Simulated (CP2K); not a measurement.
# PF3 (phosphorus trifluoride) at HF/STO-3G, part 2 of 2

CP2K 2026.2. Earlier steps stand in the parts before.

### Step 3. The distorted shape at the same level

job.inp

```
&GLOBAL
    PROJECT job
    RUN_TYPE ENERGY
    PRINT_LEVEL MEDIUM
&END GLOBAL

&FORCE_EVAL
    METHOD QUICKSTEP
    &DFT
        BASIS_SET_FILE_NAME ./sto_3g.basis
        POTENTIAL_FILE_NAME POTENTIAL
        CHARGE 0
        MULTIPLICITY 1
        &QS
            METHOD GAPW
            EPS_DEFAULT 1.0E-10
        &END QS
        &MGRID
            CUTOFF 280
            REL_CUTOFF 50
            NGRIDS 4
        &END MGRID
        # no periodic images
        &POISSON
            PERIODIC NONE
            POISSON_SOLVER WAVELET
        &END POISSON
        # self-consistent field
        &SCF
            SCF_GUESS ATOMIC
            EPS_SCF 1.0E-07
            MAX_SCF 100
            ADDED_MOS 3
            &DIAGONALIZATION
                ALGORITHM STANDARD
            &END DIAGONALIZATION
            &MIXING
                METHOD DIRECT_P_MIXING
                ALPHA 0.4
            &END MIXING
        &END SCF
        # functional
        &XC
            &XC_FUNCTIONAL NONE
            &END XC_FUNCTIONAL
            # exact exchange
            &HF
                FRACTION 1
                &SCREENING
                    EPS_SCHWARZ 1.0E-10
                    SCREEN_ON_INITIAL_P F
                &END SCREENING
                &INTERACTION_POTENTIAL
                    POTENTIAL_TYPE COULOMB
                &END INTERACTION_POTENTIAL
                &MEMORY
                    MAX_MEMORY 1050
                &END MEMORY
            &END HF
        &END XC
        # extra output
        &PRINT
            &MOMENTS
                PERIODIC F
                REFERENCE COM
                MAX_MOMENT 1
            &END MOMENTS
            &MO ON
                ENERGIES T
                OCCUPATION_NUMBERS T
                NDIGITS 6
                &EACH
                    QS_SCF 0
                &END EACH
                ADD_LAST NUMERIC
            &END MO
            &LOWDIN ON
            &END LOWDIN
            &HIRSHFELD OFF
            &END HIRSHFELD
        &END PRINT
    &END DFT
    &SUBSYS
        # box in angstrom
        &CELL
            ABC [angstrom] 12.2 12.2 12.2
            PERIODIC NONE
        &END CELL
        &COORD
            UNIT bohr
            F      0.7995960    -1.9436192     2.7130420
            P     -1.3393850    -0.0958450     1.8018161
            F     -2.7838916    -2.0065471     0.0458826
            F      0.9921062     1.9751417    -1.3795001
        &END COORD
        &TOPOLOGY
            &CENTER_COORDINATES
            &END CENTER_COORDINATES
        &END TOPOLOGY
        &KIND F
            BASIS_SET STO-3G
            POTENTIAL ALL
            LEBEDEV_GRID 194
            RADIAL_GRID 100
        &END KIND
        &KIND P
            BASIS_SET STO-3G
            POTENTIAL ALL
            LEBEDEV_GRID 194
            RADIAL_GRID 100
        &END KIND
    &END SUBSYS
&END FORCE_EVAL
```

Run with:

```bash
$ OMP_NUM_THREADS=1 cp2k.psmp job.inp > job.out
```

Log:

```text
CP2K| version string:                                       CP2K version 2026.2
 CP2K| Input file name                                                   job.inp

 GLOBAL| Basis set file name                                      ./sto_3g.basis
 GLOBAL| Potential file name                                           POTENTIAL
 GLOBAL| Coordinate file name                                      __STD_INPUT__
 GLOBAL| Method name                                                        CP2K
 GLOBAL| Project name                                                        job
 GLOBAL| Run type                                                         ENERGY
 GLOBAL| FFT library                                                       FFTW3
 GLOBAL| Diagonalization library                                       ScaLAPACK
 GLOBAL| Global print level                                               MEDIUM
 GLOBAL| Total number of message passing processes                             1
 GLOBAL| Number of threads for this process                                    1
 GLOBAL| CPU model name                                                  UNKNOWN

 CELL| Volume [angstrom^3]:                                          1815.848000
 CELL| Vector a [angstrom]:      12.200     0.000     0.000   |a| =    12.200000
 CELL| Vector b [angstrom]:       0.000    12.200     0.000   |b| =    12.200000
 CELL| Vector c [angstrom]:       0.000     0.000    12.200   |c| =    12.200000
 CELL| Angle (b,c), alpha [degree]:                                    90.000000
 CELL| Angle (a,c), beta  [degree]:                                    90.000000
 CELL| Angle (a,b), gamma [degree]:                                    90.000000
 CELL| Numerically orthorhombic:                                             YES
 CELL| Periodicity                                                          NONE

 GENERATE|  Preliminary Number of Bonds generated:                             0
 GENERATE|  Achieved consistency in connectivity generation.

 DFT| Spin restricted Kohn-Sham (RKS) calculation                            RKS
 DFT| Multiplicity                                                             1
 DFT| Number of spin states                                                    1
 DFT| Charge                                                                   0
 DFT| Self-interaction correction (SIC)                                       NO
 DFT| Cutoffs: density                                              1.000000E-10
 DFT|          gradient                                             1.000000E-10
 DFT|          tau                                                  1.000000E-10
 DFT|          cutoff_smoothing_range                               0.000000E+00
 DFT| XC density smoothing                                                  NONE
 DFT| XC derivatives                                                          PW

 FUNCTIONAL| NO EXCHANGE-CORRELATION FUNCTIONAL USED.

 QS| Method:                                                                GAPW
 QS| Density plane wave grid type                        NON-SPHERICAL FULLSPACE
 QS| Number of grid levels:                                                    4
 QS| Density cutoff [a.u.]:                                                140.0
 QS| Multi grid cutoff [a.u.]: 1) grid level                               140.0
 QS|                           2) grid level                                46.7
 QS|                           3) grid level                                15.6
 QS|                           4) grid level                                 5.2
 QS| Grid level progression factor:                                          3.0
 QS| Relative density cutoff [a.u.]:                                        25.0
 QS| Interaction thresholds: eps_pgf_orb:                                1.0E-05
 QS|                         eps_filter_matrix:                          0.0E+00
 QS|                         eps_core_charge:                            1.0E-12
 QS|                         eps_rho_gspace:                             1.0E-10
 QS|                         eps_rho_rspace:                             1.0E-10
 QS|                         eps_gvg_rspace:                             1.0E-05
 QS|                         eps_ppl:                                    1.0E-02
 QS|                         eps_ppnl:                                   1.0E-07
 QS| GAPW|      One center basis from orbital basis primitives
 QS| GAPW|                   eps_fit:                                    1.0E-04
 QS| GAPW|                   eps_iso:                                    1.0E-12
 QS| GAPW|                   eps_svd:                                    1.0E-08
 QS| GAPW|                   eps_cpc:                                    1.0E-10
 QS| GAPW|   atom-r-grid: quadrature:                                     GC_LOG
 QS| GAPW|      atom-s-grid:  max l :                                          2
 QS| GAPW|      max_l_rho0 :                                                   2

 ATOMIC KIND INFORMATION

  1. Atomic kind: F                                     Number of atoms:       3

     Orbital Basis Set                                                    STO-3G

       Number of orbital shell sets:                                           2
       Number of orbital shells:                                               3
       Number of primitive Cartesian functions:                                6
       Number of Cartesian basis functions:                                    5
[... 145 lines left out ...]
  Step     Update method      Time    Convergence         Total energy    Change
[... 24 lines left out ...]
  *** SCF run converged in    21 steps ***

  Electronic density on regular grids:        -26.6925843880       15.3074156120
  Core density on regular grids:               42.0000000000        0.0000000000
  Hard and soft densities (Lebedev):          -43.1289643595      -27.8215079912
  Total Rho_soft + Rho1_hard - Rho1_soft      -42.0000407563
  Total charge density (r-space):              -0.0000407563
  Total Rho_soft + Rho0_soft (g-space):        -0.0000410244

  Overlap energy of the core charge distribution:               0.00000006729464
  Self energy of the core charge distribution:               -461.29790893607498
  Core Hamiltonian energy:                                   -198.77387771599649
  Hartree energy:                                              61.78542836685446
  Exchange-correlation energy:                                  0.00000000000000
  Hartree-Fock Exchange energy:                               -53.54654043804509

  GAPW| Exc from hard and soft atomic rho1:                     0.00000000000000
  GAPW| local Eh = 1 center integrals:                         20.97864988040432

  Total energy:                                              -630.85424877556318

 MO| EIGENVALUES AND OCCUPATION NUMBERS
 MO|
 MO|  Index      Eigenvalue [a.u.]        Eigenvalue [eV]             Occupation
 MO|      1             -79.086603           -2152.055902               2.000000
 MO|      2             -25.918748            -705.284999               2.000000
 MO|      3             -25.918517            -705.278714               2.000000
[... 20 lines of this table left out ...]
 MO|     24               0.487086              13.254283               0.000000
 MO| Sum:                                                              42.000000
 MO| E(Fermi):           -0.236539 a.u.         -6.436560 eV
 MO| Band gap:            0.401671 a.u.         10.930034 eV

 !-----------------------------------------------------------------------------!
                     Mulliken Population Analysis

 #  Atom  Element  Kind  Atomic population                           Net charge
       1     F        1          9.280169                             -0.280169
       2     P        2         14.205405                              0.794595
       3     F        1          9.280156                             -0.280156
       4     F        1          9.234270                             -0.234270
 # Total charge                             42.000000                  0.000000

 !-----------------------------------------------------------------------------!

 LOWDIN POPULATION ANALYSIS

 #  Atom  Element  Kind  Atomic population                           Net charge
       1     F        1          9.235032                             -0.235032
       2     P        2         14.293178                              0.706822
       3     F        1          9.235038                             -0.235038
       4     F        1          9.236752                             -0.236752
 # Total charge                             42.000000                  0.000000

 ELECTRIC/MAGNETIC MOMENTS
  Reference Point [Bohr]             11.73734611     11.08274488     11.79288590
  Charges
    Electronic=    -42.00000000    Core=    42.00000000    Total=     0.00000000
  Dipoles are based on the traditional operator.
  Dipole moment [Debye]
    X= -0.1269966E+01 Y= -0.3413175E+00 Z=  0.1714587E+01  Total=      2.1608142

 ENERGY| Total FORCE_EVAL ( QS ) energy [hartree]           -630.854248775563178

 MEMORY| Estimated peak process memory [MiB]                                 688

 -------------------------------------------------------------------------------
 ----                             MULTIGRID INFO                            ----
 -------------------------------------------------------------------------------
 count for grid        1:           2232          cutoff [a.u.]          140.00
 count for grid        2:            194          cutoff [a.u.]           46.67
 count for grid        3:             33          cutoff [a.u.]           15.56
 count for grid        4:              8          cutoff [a.u.]            5.19
 total gridlevel count  :           2467

 -------------------------------------------------------------------------------
 -                                                                             -
 -                                T I M I N G                                  -
 -                                                                             -
 -------------------------------------------------------------------------------
 SUBROUTINE                       CALLS  ASD         SELF TIME        TOTAL TIME
                                MAXIMUM       AVERAGE  MAXIMUM  AVERAGE  MAXIMUM
 CP2K                                 1  1.0    0.031    0.031   32.486   32.486
 qs_energies                          1  2.0    0.000    0.000   31.746   31.746
 scf_env_do_scf                       1  3.0    0.000    0.000   31.379   31.379
 scf_env_do_scf_inner_loop           21  4.0    0.002    0.002   31.379   31.379
 qs_ks_update_qs_env                 21  5.0    0.000    0.000   25.547   25.547
 rebuild_ks_matrix                   21  6.0    0.000    0.000   25.546   25.546
 qs_ks_build_kohn_sham_matrix        21  7.0    0.003    0.003   25.546   25.546
 fft_wrap_pw1pw2                    278  9.2    0.005    0.005   18.990   18.990
 fft_wrap_pw1pw2_140                149 10.0    0.317    0.317   18.068   18.068
 pw_poisson_solve                    21  8.0    1.329    1.329   15.834   15.834
 fft3d_s                            279 11.2   11.829   11.829   11.842   11.842
 ps_wavelet_solve                    21  9.0    6.532    6.532    6.730    6.730
 qs_rho_update_rho_low               22  5.0    0.000    0.000    6.155    6.155
 calculate_rho_elec                  22  6.0    0.139    0.139    6.151    6.151
 density_rs2pw                       22  7.0    0.001    0.001    5.888    5.888
 -------------------------------------------------------------------------------

 -------------------------------------------------------------------------------
```

Wall time 33 s (1 thread of Arm Neoverse N1, shared host); peak memory 0.72 GiB.

### Step 4. Summary of results

This closing draws on all 2 parts.

At HF/STO-3G:

| quantity | value |
| --- | --- |
| first shape: total energy | -631.02186 Eh |
| first shape: dipole moment | 1.26 D |
| first shape: HOMO energy | -8.34 eV |
| first shape: LUMO energy | 11.83 eV |
| first shape: HOMO–LUMO gap | 20.17 eV |
| distorted shape: total energy | -630.85425 Eh |
| distorted shape: dipole moment | 2.16 D |
| distorted shape: HOMO energy | -6.44 eV |
| distorted shape: LUMO energy | 4.49 eV |
| distorted shape: HOMO–LUMO gap | 10.93 eV |
| energy change with the P2–F4 bond stretched from 1.572 to 2.357 Å | 4.561 eV |

In words: With the P2–F4 bond stretched from 1.572 to 2.357 Å the energy rises by 4.56 eV (440 kJ/mol). The first shape isn't relaxed at this level, so the change isn't measured from a minimum. The minimal basis adds a large error of its own.
